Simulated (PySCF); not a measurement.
# NClO: coupled-cluster ionisations and excitations

Aim: predict the coupled-cluster ionisations and excitations of NClO (`O=NCl`).

Computed with PySCF 2.14.0, with density-fitted response routines of our own, on a single molecule in the gas phase. Atoms are numbered from 0 throughout.

## (1) The molecule as given

3 atoms, charge 0, multiplicity 1; geometry from: PBE0-D3(BJ)/def2-TZVP.

Bonds of the start (Å): O0–N1 1.13, N1–Cl2 1.94.

## (2) Coupled cluster and EOM states: aug-cc-pVTZ

What the job is given:

```
{"job": {"kind": "eom", "basis": "aug-cc-pVTZ", "nip": 2, "nee": 6}, "charge": 0, "multiplicity": 1}
O     -1.562299    -0.203129    -0.005874
N     -0.751994     0.579619    -0.006068
Cl     1.049313    -0.150360     0.005492
```

Level: EOM-CCSD/aug-cc-pVTZ, vertical, frozen core, gas phase.

What will the session give for the following? correlation energy, MP2 and CCSD; T1 diagnostic; first ionisation (EOM-IP-CCSD); lowest singlet (EOM-EE-CCSD). Wanted: correlation energy, MP2 and CCSD; T1 diagnostic; first ionisation; lowest singlet.

The runs gave:

| quantity | value |
| --- | --- |
| correlation energy, MP2 and CCSD | -17.54, -17.69 eV |
| T1 diagnostic | 0.0212 |
| first ionisation (EOM-IP-CCSD) | 11.27 eV |
| lowest singlet (EOM-EE-CCSD) | 2.87 eV |

What this shows: MP2 recovers 99 % of the CCSD correlation energy. For the hole of the first ionisation, Koopmans' theorem lies 0.44 eV above EOM-IP-CCSD. T1 is over 0.02, so one reference may not be enough.

**Sources of the measured values.**

Nitrosyl chloride is a bent triatomic molecule in which nitrogen is the central atom, bonded to oxygen and to chlorine. The properties below refer to the gas and are compiled values from reference works.

The Cl–N–O angle is 113.3° in the r0 structure, which is an effective geometry for the ground vibrational level [6]. The rotational constants of that level are A0 = 2.849 cm⁻¹, B0 = 0.191 cm⁻¹ and C0 = 0.179 cm⁻¹ [6]. Since B0 and C0 differ by only 0.012 cm⁻¹ while A0 is some fifteen times larger, the molecule is a near-prolate asymmetric top. Its total dipole moment is 1.9 D [5], and its first ionisation energy is 10.87 ± 0.01 eV [4].

The enthalpy of formation of the gas from the elements is 51.71 kJ/mol at 298.15 K [1]; a second work lists the standard value as 51.7 kJ/mol [3]. For the ideal gas at 0 K it is 12.83 ± 0.2 kcal/mol [2], or about 54 kJ/mol. The difference of about 2 kJ/mol between the two temperatures is in line with the heat contents involved, as the elements together take up slightly more heat on warming than the compound does. Zero-point motion makes the 0 K enthalpy higher, by roughly 0.7 kcal/mol, than the static energy difference between the molecule and its elements.

Sources

[1] a printed reference work, on standard thermodynamic data of inorganic substances
[2] a printed reference work, on enthalpies of formation of small gas molecules
[3] a printed reference work, on standard thermodynamic properties of inorganic substances
[4] a printed reference work, on gas-phase ionization energies and ion thermochemistry of chlorine compounds
[5] a printed reference work, on dielectric and surface properties of inorganic substances
[6] a printed reference work, on rotational constants and geometry of small molecules

Timing: the PySCF run behind this (3 atoms in its input) took 6.5 min on 2 threads of Intel Xeon 6975P-C (Granite Rapids). The host was shared with other jobs.
